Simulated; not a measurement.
# Co (hcp): electronic structure

What is the electronic structure of Co (hcp) at the cell found before? Whether the element takes this structure at low temperature is a separate question.

Program: an electronic-structure code. Level of theory: DFT PBE, scalar-relativistic, plane waves, PAW. These are calculated values, not measurements.

**1. The structure to begin with**

Symmetry: P6_3/mmc, No. 194, hexagonal system. Conventional cell: a = 2.493 Å, b = 2.493 Å, c = 4.031 Å, α = 90.00°, β = 90.00°, γ = 120.00°. Around Co (site symmetry -6m2) lie 12 Co at 2.48 to 2.49 Å.

Structure file:

```cif
data_structure
_symmetry_space_group_name_H-M 'P 1'
_symmetry_Int_Tables_number 1
_cell_length_a 2.4934
_cell_length_b 2.4934
_cell_length_c 4.0311
_cell_angle_alpha 90.000
_cell_angle_beta 90.000
_cell_angle_gamma 120.000
_cell_volume 21.70
loop_
_atom_site_label
_atom_site_type_symbol
_atom_site_fract_x
_atom_site_fract_y
_atom_site_fract_z
_atom_site_occupancy
Co1 Co 0.33333 0.66667 0.75000 1
Co2 Co 0.66667 0.33333 0.25000 1
```

The moments start at Co 1.85 μB.

**2. A single point with the electronic structure**

input.yaml

```yaml
crystal:
  lattice:
    - [2.4933817724, 0.0, 0.0]
    - [-1.2466908862, 2.1593319562, 0.0]
    - [0.0, 0.0, 4.0310557463]
  atoms:
    - { symbol: Co, position: [0.3333333333, 0.6666666667, 0.75], spin: 1.85 }
    - { symbol: Co, position: [0.6666666667, 0.3333333333, 0.25], spin: 1.85 }
basis:
  ecutwfc: 420
  ecutrho_ratio: 4
kpoints:
  mp_grid: { grid: [20, 20, 10] }
  band_path:
    path:
      - [[0.0, 0.0, 0.0], [0.5, 0.0, 0.0], [0.33333333, 0.33333333, 0.0], [0.0, 0.0, 0.0], [0.0, 0.0, 0.5], [0.5, 0.0, 0.5], [0.33333333, 0.33333333, 0.5], [0.0, 0.0, 0.5]]
      - [[0.5, 0.0, 0.5], [0.5, 0.0, 0.0]]
      - [[0.33333333, 0.33333333, 0.5], [0.33333333, 0.33333333, 0.0]]
    npoints: 14
hamiltonian:
  xc: pbe
scf:
  occupations: { method: gaussian, width: 0.05 }
  lower_state_search: "off"
  n_extra_bands: 15
output:
  forces: true
  stress: true
  eigenvalues: true
  populations: true
  dos: { projected: true, de: 0.02, nscf_kmesh: { grid: [30, 30, 15] } }
  bader: false
magnetization:
  spin_polarized: true
checkpoint:
  read: start.run
  write: ck
  compress: false
  write_wavefunctions: false
  write_every: 100000
```

It reads its starting density from start.run, saved by an earlier run on this cell.

Before running it: what results should come out? Wanted: pressure; gap; states at the Fermi level; spin moments in spheres.

**Answer**, as computed:

```
                 quantity                value
                 pressure             0.00 GPa
                      gap         none (metal)
states at the Fermi level  1.7 per eV per cell
  spin moments in spheres           Co 1.68 μB
```

**Reading.** Only this one magnetic order is considered here. There is no gap at this level of theory. Against the measured lattice constant a of Co, 2.5071 Å (293.15 K; a printed reference work, data compilation), the calculated 2.493 Å is off by -0.5 %. The calculation is for 0 K without zero-point motion.

**Sources of the measured values.**

From a printed reference work, data compilation, for a bulk crystal of Co at 293.15 K: lattice constant a 2.5071 Å.

Timing: a run of the calculation behind this (2 atoms in its input, 2 SCF iterations) needed 33 s (wall time) on 2 threads (processor not recorded). The program was a development build.
